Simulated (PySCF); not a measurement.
**One shape, several levels: SiHCl3 (trichlorosilane)**

Aim: a comparison of 6 runs (HF/STO-3G, SVWN5/def2-SVPD, TPSS/def2-SVPD, wB97M-V/def2-SVPD, SCS-MP2/def2-SVPD, CCSD(T)/def2-SVPD) of SiHCl3 (trichlorosilane). The job is set up through a Python script.

Program for the calculation: PySCF 2.14.0.

2 further runs of the same task are left out: 2 set aside as unsound or not needed.

**What is known from experiment.**

Q: What are the ionisation energies?
A: Photoelectron spectroscopy gives compiled vertical values of 11.94 eV for the a₂ chlorine lone pair and 14.75 eV for the e Si–Cl σ orbital [1].

Q: What is known of the structure and charge distribution?
A: Reference works give an Si–Cl bond length of 2.02 Å, an old value [5], and a total dipole moment of 0.86 D [2].

Q: Where do the Si–H vibrations lie?
A: Older compiled values put the stretch at 2256 cm⁻¹ and the doubly degenerate bend at 802 cm⁻¹ [6]. Later gas-phase values for the bend are about 10 cm⁻¹ higher. The stretch is tabulated as ω_e but is an observed fundamental; anharmonicity places the harmonic wavenumber roughly 70–80 cm⁻¹ above it.

Q: How strong is the Si–H bond?
A: An older compiled dissociation energy is 91.3 kcal/mol at 298 K [4]; later determinations are higher. Zero-point energy, partly offset by the thermal terms, makes the purely electronic dissociation energy larger than the 298 K value by roughly 4 kcal/mol.

Q: How readily do radicals abstract the hydrogen?
A: Arrhenius fits to gas kinetics give compiled activation energies of 4.3 kcal/mol for CH₃, forming CH₄ and SiCl₃, and 6.0 kcal/mol for CF₃, forming CHF₃ and SiCl₃ [3]. These are temperature coefficients of the rate, not classical barrier heights.

Sources

[1] a printed reference work, on photoelectron ionization energies of small inorganic molecules
[2] a printed reference work, on dielectric and dipole properties of inorganic substances
[3] a printed reference work, on gas-phase hydrogen abstraction by radicals from silanes
[4] a printed reference work, on bond dissociation energies of polyatomic molecules
[5] a printed reference work, on covalent bond distances in inorganic molecules
[6] a printed reference work, on molecular constants of gaseous chlorine compounds

The runs below aren't set against these values.

## 1. The molecule

SiHCl3: 5 atoms, total charge 0, spin state singlet. As SMILES, `Cl[SiH](Cl)Cl`. The Si2–Cl3 distance was set to 3.653 Å, away from the relaxed value. At this shape a bond of the SMILES string is far longer than usual.

Bond lengths: Cl1–Si2 2.030 Å, Si2–Cl4 2.030 Å, Si2–H5 1.469 Å. Angles: Cl1–Si2–Cl4 109.5°, Cl1–Si2–H5 109.5°, Cl4–Si2–H5 109.4°. A long bond or contact: Si2–Cl3 3.653 Å.

## 2. The energy at HF/STO-3G (run 1)

Input file job.py:

```python
from pyscf import gto, scf

molecule = gto.M(
    atom='''
Cl     1.611732    -2.128501     1.345252
Si    -0.160498    -1.569761     0.528812
Cl     0.017700     1.933700    -0.491290
Cl    -0.555218    -2.727591    -1.090818
H     -1.230508    -1.736131     1.521522
''',
    basis='sto-3g',
    max_memory=1860,
    verbose=4,
)

myscf = scf.RHF(molecule)
myscf.conv_tol = 1e-10
myscf.kernel()
if not myscf.converged:
    myscf = myscf.newton().run(myscf.mo_coeff, myscf.mo_occ)

energy = myscf.e_tot
print('Final energy', energy)
```

The run is started by

```
$ OMP_NUM_THREADS=1 python job.py
```

Output:

```text
PySCF version 2.14.0

[... 63 lines left out ...]
converged SCF energy = -1649.8443030293
Final energy -1649.844303029304
```

Wall time 0.62 s (1 thread of Arm Neoverse V2, shared host); peak memory 0.1 GiB.

## 3. The energy at SVWN5/def2-SVPD (run 2)

Input file run.py:

```python
from pyscf import gto, dft

system = gto.M(
    atom='''
Cl     1.611732    -2.128501     1.345252
Si    -0.160498    -1.569761     0.528812
Cl     0.017700     1.933700    -0.491290
Cl    -0.555218    -2.727591    -1.090818
H     -1.230508    -1.736131     1.521522
''',
    spin=0,
    max_memory=1860,
    verbose=3,
    basis='def2-svpd',
)

calc0 = dft.RKS(system, xc='svwn')
calc0.grids.level = 5
calc0.conv_tol = 1e-10
calc0.kernel()
if not calc0.converged:
    calc0 = calc0.newton().run(calc0.mo_coeff, calc0.mo_occ)

e_final = calc0.e_tot
print('E = %.10f Eh' % e_final)
```

The run is started by

```
$ OMP_NUM_THREADS=1 python run.py
```

Output:

```text
converged SCF energy = -1664.59218688884
E = -1664.5921868888 Eh
```

It took 15 s on 1 thread of Arm Neoverse V2, shared host; peak memory 0.41 GiB.

Runs 3 to 4 aren't shown in full; the table further down has their settings and results.

## 4. A single-point energy at SCS-MP2/def2-SVPD (run 5)

Input file calc.py:

```python
from pyscf import gto, mp

mol = gto.Mole()
mol.atom = '''
Cl     3.045732    -4.022284     2.542158
Si    -0.303297    -2.966418     0.999310
Cl     0.033448     3.654163    -0.928404
Cl    -1.049210    -5.154400    -2.061347
H     -2.325323    -3.280812     2.875260
'''
mol.unit = 'bohr'
mol.spin = 0
mol.max_memory = 1860
mol.basis = 'def2-svpd'
mol.charge = 0
mol.verbose = 3
mol.build()

myscf = mol.RHF()
myscf.conv_tol = 1e-10
myscf.kernel()
if not myscf.converged:
    myscf = myscf.newton().run(myscf.mo_coeff, myscf.mo_occ)

pt = mp.MP2(myscf, frozen=20).run()
etot = myscf.e_tot + 1.2 * pt.e_corr_os + pt.e_corr_ss / 3
print(f'total energy: {etot:.8f} hartree')
```

The run is started by

```
$ OMP_NUM_THREADS=1 python calc.py
```

Output:

```text
converged SCF energy = -1667.49459865835
E(RMP2) = -1668.038851361  E_corr = -0.544252702648754
E(SCS-RMP2) = -1668.0249438195  E_corr = -0.530345161147064
total energy: -1668.02494382 hartree
```

Wall time 3.3 s (1 thread of Arm Neoverse V2, shared host); peak memory 0.33 GiB.

## 5. A single-point energy at CCSD(T)/def2-SVPD (run 6)

Input file calc.py:

```python
from pyscf import gto, cc

mol = gto.M(
    atom='''
Cl       1.611732      -2.128501       1.345252
Si      -0.160498      -1.569761       0.528812
Cl       0.017700       1.933700      -0.491290
Cl      -0.555218      -2.727591      -1.090818
H       -1.230508      -1.736131       1.521522
''',
    charge=0,
    max_memory=1860,
    verbose=3,
    basis='def2-svpd',
)

mf = mol.RHF()
mf.conv_tol = 1e-10
mf.kernel()
if not mf.converged:
    mf = mf.newton().run(mf.mo_coeff, mf.mo_occ)

mycc = cc.CCSD(mf, frozen=20)
mycc.kernel()
e_t = mycc.ccsd_t()
e_final = mycc.e_tot + e_t
print('E(%s) = %.9f' % ('CCSD(T)', e_final))
```

The run is started by

```
$ OMP_NUM_THREADS=1 python calc.py
```

Output:

```text
converged SCF energy = -1667.49459864859
E(CCSD) = -1668.084833748859  E_corr = -0.5902351002735043
CCSD(T) correction = -0.0277649502699733
E(CCSD(T)) = -1668.112598699
```

It took 82 s on 1 thread of Arm Neoverse V2, shared host; peak memory 0.73 GiB.

## 6. The series

```
run              level  integration grid  nlc grid   energy (Eh)  dipole moment (D) of the reference  HOMO energy (eV)  LUMO energy (eV)  wall time
  1          HF/STO-3G                 –         –  -1649.844303                                6.10             -6.69             -1.10     0.62 s
  2    SVWN5/def2-SVPD                 5         –  -1664.592187                                6.45             -6.35             -5.97       15 s
  3     TPSS/def2-SVPD                 5         –  -1670.289908                                6.47             -6.39             -5.86       56 s
  4  wB97M-V/def2-SVPD                 5         1  -1670.108377                                7.80             -9.61             -3.66    1.8 min
  5  SCS-MP2/def2-SVPD                 –         –  -1668.024944                                9.32             -9.67             -2.61      3.3 s
  6  CCSD(T)/def2-SVPD                 –         –  -1668.112599                                9.32             -9.67             -2.61       82 s
```

## 7. What came out

```
                                           quantity           value
                                run 6: total energy  -1668.11260 Eh
        run 6: dipole moment (Hartree–Fock density)          9.32 D
         run 6: HOMO energy (Hartree–Fock orbitals)        -9.67 eV
         run 6: LUMO energy (Hartree–Fock orbitals)        -2.61 eV
       run 6: HOMO–LUMO gap (Hartree–Fock orbitals)         7.07 eV
run 6: correlation energy (20 core orbitals frozen)      -618.0 mEh
                              run 6: (T) correction      -27.76 mEh
                               run 6: T1 diagnostic           0.040
```

What this shows: Over runs 1, 2, 3, 4 the dipole moment (its size) runs from 6.10 D (HF/STO-3G) to 7.80 D (wB97M-V/def2-SVPD). The two ends differ in method and basis. Over runs 1, 2, 3, 4 the HOMO–LUMO gap runs from 0.38 eV (SVWN5/def2-SVPD) to 5.95 eV (wB97M-V/def2-SVPD). Totals of different functionals can't be ranked against each other. In run 6 the T1 diagnostic is large, so a single reference may not serve. In run 1 the basis is minimal, so the values are rough. In runs 1, 2, 3, 4, 5, 6 a closed-shell determinant meets a far-stretched bond, which it describes badly. All runs together took 4.4 min, the longest 1.8 min.
